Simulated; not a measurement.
# ZnSe (F-43m): cell relaxations under several functionals

Aim: cell relaxations under several functionals, for ZnSe (F-43m), run from a script.

All numbers are computed with the Python package of the program. The levels of theory stand in the script.

### Step 1. The structure

It takes space group F-43m (No. 216, cubic). The conventional cell has a = 5.668 Å, b = 5.668 Å, c = 5.668 Å, α = 90.00°, β = 90.00°, γ = 90.00°. Zn (site symmetry -43m) has 4 Se at 2.45 Å as nearest neighbours. Se (site symmetry -43m) is surrounded by 4 Zn at 2.45 Å.

No structure file is read: the coordinates are typed or built in the script.

### Step 2. The code

Contents of run_lattice.py:

```python
"""Relaxed cell of ZnSe under several functionals."""

import dft as az
import numpy as np

params = {
    "mesh": (6, 6, 6),
}

def edges_and_angles(cell):
    cell = np.asarray(cell)
    a, b, c = np.linalg.norm(cell, axis=1)
    cosines = cell[1] @ cell[2] / (b * c), cell[0] @ cell[2] / (a * c), cell[0] @ cell[1] / (a * b)
    return (a, b, c, *np.degrees(np.arccos(cosines)))

vectors = np.array([
    [0.0, 2.8338, 2.8338],
    [2.8338, 0.0, 2.8338],
    [2.8338, 2.8338, 0.0],
])
structure = (
    az.Lattice.of(vectors)
    .atom("Zn", [0.0, 0.0, 0.0])
    .atom("Se", [0.25, 0.25, 0.25])
)

setup = (
    structure.calculation()
    .kpoints(mesh=params["mesh"])
    .occupations(az.OccupationsMethod.FIXED)
    .basis(16 * az.Ha)
    .relax(cell=True)
)

levels = [("lda", "none"), ("r2scan", "rvv10"), ("pbe", "d3bj"), ("r2scan", "none")]
print("level            a       b       c    alpha   beta  gamma  V/atom  steps")
for name, dispersion in levels:
    seen = []
    run = setup.functional(name, dispersion=dispersion).session().plan()
    res = run.execute(on_event=lambda e: seen.append(e) if e["event"] == "relax_step" else None)
    cell = res.lattice.cell_ang
    label = name if dispersion == "none" else f"{name}+{dispersion}"
    print("{:13s} {:7.4f} {:7.4f} {:7.4f} {:6.2f} {:6.2f} {:6.2f}".format(label, *edges_and_angles(cell)), f"{abs(np.linalg.det(cell)) / len(res.lattice.sites):7.3f} {len(seen):5d}")
```

### Step 3. Running it

Started as:

```console
python run_lattice.py
```

**Question.** Rank the levels of theory by the volume of the relaxed cell.

**Answer**, as computed:

| quantity | value |
| --- | --- |
| runs compared | 4 |
| ZnSe (run 1): relaxed volume, space group | 21.58 Å³/atom, F-43m |
| ZnSe (run 2): relaxed volume, space group | 22.43 Å³/atom, F-43m |
| ZnSe (run 3): relaxed volume, space group | 22.61 Å³/atom, F-43m |
| ZnSe (run 4): relaxed volume, space group | 22.74 Å³/atom, F-43m |

Runs 2, 4: each has a cutoff under the recommended one, so what rests on them isn't a property of the system. From smallest to largest: LDA (21.58 Å³ an atom, -5.2 % against the start), r2SCAN+RVV10 (22.43 Å³ an atom, -1.4 % against the start), PBE+D3BJ (22.61 Å³ an atom, -0.6 % against the start) and r2SCAN (22.74 Å³ an atom, -0.1 % against the start). The spread is 5.4 % in volume. In run 1, over 3 moves the cell shrank by 5.2 % in volume, and the space group stayed F-43m. The cutoff lies under the one recommended for these potentials in some of the runs. Forces vanish by symmetry, so the ions can't move, and the end may be a saddle. Edges and angles that the script prints are those of the cell as typed, here a primitive one. A measured lattice constant a of ZnSe is 5.6685 Å (300 K; a printed reference work, data compilation); the calculated 5.568 Å misses it by -1.8 %. That is the cell relaxed with LDA with none. The calculation is for a static lattice.

**Sources of the measured values.**

From a printed reference work, data compilation, for a bulk crystal of ZnSe at 300 K: lattice constant a 5.6685 ± 0.0004 Å.

Timing: 5 timed runs behind this (inputs of 2 atoms) needed 4.1 to 34 s of wall time each (median 6.9 s), on one thread of Arm Neoverse V2. The hosts were shared with other jobs. The program was a development build.
